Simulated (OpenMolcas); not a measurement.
# P2 (diphosphorus) at PW91/6-31G(d,p) (spherical functions)

What is the vertical singlet–triplet gap of P2 (diphosphorus) at PW91/6-31G** (spherical functions)? 

The results are computed with OpenMolcas 26.06.

**Experimental background.**

Diphosphorus, P₂: measured properties of the free molecule

All the values here are for P₂ in the gas and are taken from reference works.

Spectroscopy gives the geometry and the vibration of the molecule in its electronic ground state, X ¹Σg⁺. Ultraviolet spectroscopy puts the equilibrium P–P distance at 1.8931 Å [8]. Other compiled equilibrium distances are 1.8939 Å [5] and 1.89 Å [7], so the two more closely quoted lengths differ by 0.0008 Å. The harmonic vibrational constant ωₑ is given as 780.89 cm⁻¹ [5] and 780.8 cm⁻¹ [7]. Both are harmonic constants, to be compared with a calculated harmonic frequency; the observed fundamental lies a few cm⁻¹ lower because the bond is anharmonic.

Ionisation of the neutral molecule requires 10.53 eV [9] or 10.56 eV [7], a difference of 0.03 eV.

For dissociation into two phosphorus atoms, the energy D₀ of the ground state is 5.031 eV [5]. A second compilation gives a dissociation energy of 5.03 eV [6], and a third gives a P–P bond energy of 117 kcal/mol [4], or about 5.1 eV. D₀ is counted from the lowest vibrational level, so the well depth from a static calculation has to be reduced by the zero-point energy, about 0.05 eV, before the two are compared.

Thermochemical data give the enthalpy of formation of the gas from white phosphorus. The compiled values are 144.0 ± 2 kJ/mol at 298.15 K [3] and 143.65 ± 2.1 kJ/mol [1], which agree well within their uncertainties. An older value, 33.82 kcal/mol at 298.15 K [2], is lower by roughly 2 kJ/mol. White phosphorus is not the most stable form of the element, and a calculation that takes black phosphorus as its reference should give a larger enthalpy of formation.

Sources

[1] a printed reference work, on standard thermodynamic properties of minerals and elements
[2] a printed reference work, on heats and free energies of formation of compounds
[3] a printed reference work, on standard thermochemical values of elements and compounds
[4] a printed reference work, on lone pairs, electronegativity and diatomic bond energies
[5] a printed reference work, on spectroscopic constants of diatomic molecules
[6] a printed reference work, on electron affinities and diatomic molecule dissociation energies
[7] a printed reference work, on atomic polarizabilities and spectroscopic constants of diatomic molecules
[8] a printed reference work, on gas-phase molecular structures of inorganic molecules
[9] a printed reference work, on ionic radii, ionisation potentials and electron affinities

This is context; the session makes no direct comparison.

## (1) Starting point

The species is P2 (2 atoms), meant as a singlet with charge 0. As SMILES, `P#P`. Geometry: the measured bond length.

Bond lengths: P1–P2 1.893 Å.

## (2) Energy and forces at PW91/6-31G(d,p) (spherical functions)

Input file geom.xyz:

```xyz
2

P      0.000000     0.000000     0.000000
P      0.000000     0.000000     1.893400
```

Input file job.inp:

```
* P2 Kohn-Sham DFT
>>> EXPORT MOLCAS_PRINT=2
&gateway
baslib = $CurrDir
coord = geom.xyz
basis = 6-31Gss
group = NoSym
&seward
&scf
ksdft = 2
1.0 GGA_X_PW91
1.0 GGA_C_PW91
prorbitals = 0
&alaska
```

The basis set 6-31G** is read from a file made from the Basis Set Exchange's data (not shown).

Command:

```console
$ export MOLCAS_MEM=1860
$ pymolcas job.inp > job.log
```

The log of the run:

```text
--- Start Module: gateway ---
[...]
--- Stop Module: gateway /rc=_RC_ALL_IS_WELL_ ---
[...]
      Basis functions           36
[...]
--- Start Module: scf ---
[...]
       Convergence after   8 Iterations
[...]
::    Total KS-DFT energy                            -682.6277707707
[...]
      Total spin, S                                     0.0000000000
[...]
      Total electronic charge=   30.000000
      Total            charge=   -0.000000
[...]
      Dipole Moment (debye):
      Origin of the operator (angstrom)=    0.0000    0.0000    0.9467
                   X= -1.9892E-15               Y=  2.7148E-15               Z=  3.1465E-08           Total=  3.1465E-08
      Quadrupole Moment (debye*angstrom):
[...]
--- Stop Module: scf /rc=_RC_ALL_IS_WELL_ ---
[...]
--- Start Module: alaska ---
[...]
 *              Molecular gradients               *
 **************************************************
  Irreducible representation: a
 ------------------------------------------------------------------------------------------
                              X                       Y                       Z
 ------------------------------------------------------------------------------------------
  P1               -2.77119141657437E-16   -7.39433764760652E-16    1.75105304959438E-02
  P2                2.70234451244711E-16    7.47240018748187E-16   -1.75105304959438E-02
 ------------------------------------------------------------------------------------------
--- Stop Module: alaska /rc=_RC_ALL_IS_WELL_ ---
[...]
```

It took 3 s on 1 thread of Arm Neoverse V1, shared host; peak memory 0.37 GiB.

## (3) The triplet

geom.xyz is that of step 2.

Input file job.inp:

```
&GATEWAY
  BASLIB
  $CurrDir
  COORD
  geom.xyz
  BASIS
  6-31Gss
  GROUP
  NoSym

&SEWARD

&SCF
  UHF
  SPIN
  3
  KSDFT
  2
  1.0 GGA_X_PW91
  1.0 GGA_C_PW91
  PRORBITALS
  0

&ALASKA
```

The basis set 6-31G** is read from a file made from the Basis Set Exchange's data (not shown).

Command:

```console
$ export MOLCAS_MEM=1860
$ pymolcas job.inp > job.log
```

The log of the run:

```text
--- Start Module: gateway ---
[...]
--- Stop Module: gateway /rc=_RC_ALL_IS_WELL_ ---
[...]
      Basis functions           36
[...]
--- Start Module: scf ---
[...]
       Convergence after  20 Iterations
[...]
::    Total KS-DFT energy                            -682.5188952430
[...]
      Total spin, S                                     1.0016634763
[...]
      Total electronic charge=   30.000000
      Total            charge=   -0.000000
[...]
      Dipole Moment (debye):
      Origin of the operator (angstrom)=    0.0000    0.0000    0.9467
                   X= -1.3945E-15               Y= -2.8299E-15               Z= -3.8087E-06           Total=  3.8087E-06
      Quadrupole Moment (debye*angstrom):
[...]
--- Stop Module: scf /rc=_RC_ALL_IS_WELL_ ---
[...]
--- Start Module: alaska ---
[...]
 *              Molecular gradients               *
 **************************************************
  Irreducible representation: a
 ------------------------------------------------------------------------------------------
                              X                       Y                       Z
 ------------------------------------------------------------------------------------------
  P1                2.69521771542731E-16   -2.64555944719909E-16    1.20318607608493E-01
  P2               -2.80349393707482E-16    2.64555944719911E-16   -1.20318607608500E-01
 ------------------------------------------------------------------------------------------
--- Stop Module: alaska /rc=_RC_ALL_IS_WELL_ ---
[...]
```

Wall time 4.8 s (1 thread of Arm Neoverse V1, shared host); peak memory 0.37 GiB.

## (4) What came out

Level: PW91/6-31G** (spherical functions).

| quantity | value |
| --- | --- |
| singlet: total energy | -682.62777 Eh |
| singlet: dipole moment | 0.00 D |
| singlet: HOMO energy | -7.17 eV |
| singlet: LUMO energy | -3.39 eV |
| singlet: HOMO–LUMO gap | 3.78 eV |
| singlet: largest force on an atom | 0.900 eV/Å |
| triplet: total energy | -682.51890 Eh |
| triplet: dipole moment | 0.00 D |
| triplet: HOMO energy (highest over α and β) | -4.27 eV |
| triplet: ⟨S²⟩ | 2.005 |
| triplet: largest force on an atom | 6.187 eV/Å |
| vertical energy of the triplet above the singlet | 2.963 eV |

What this shows: At this shape the triplet lies 2.96 eV (68 kcal/mol) above the singlet. The largest force (singlet) is 0.90 eV/Å: the shape isn't a stationary point for this species at this level.
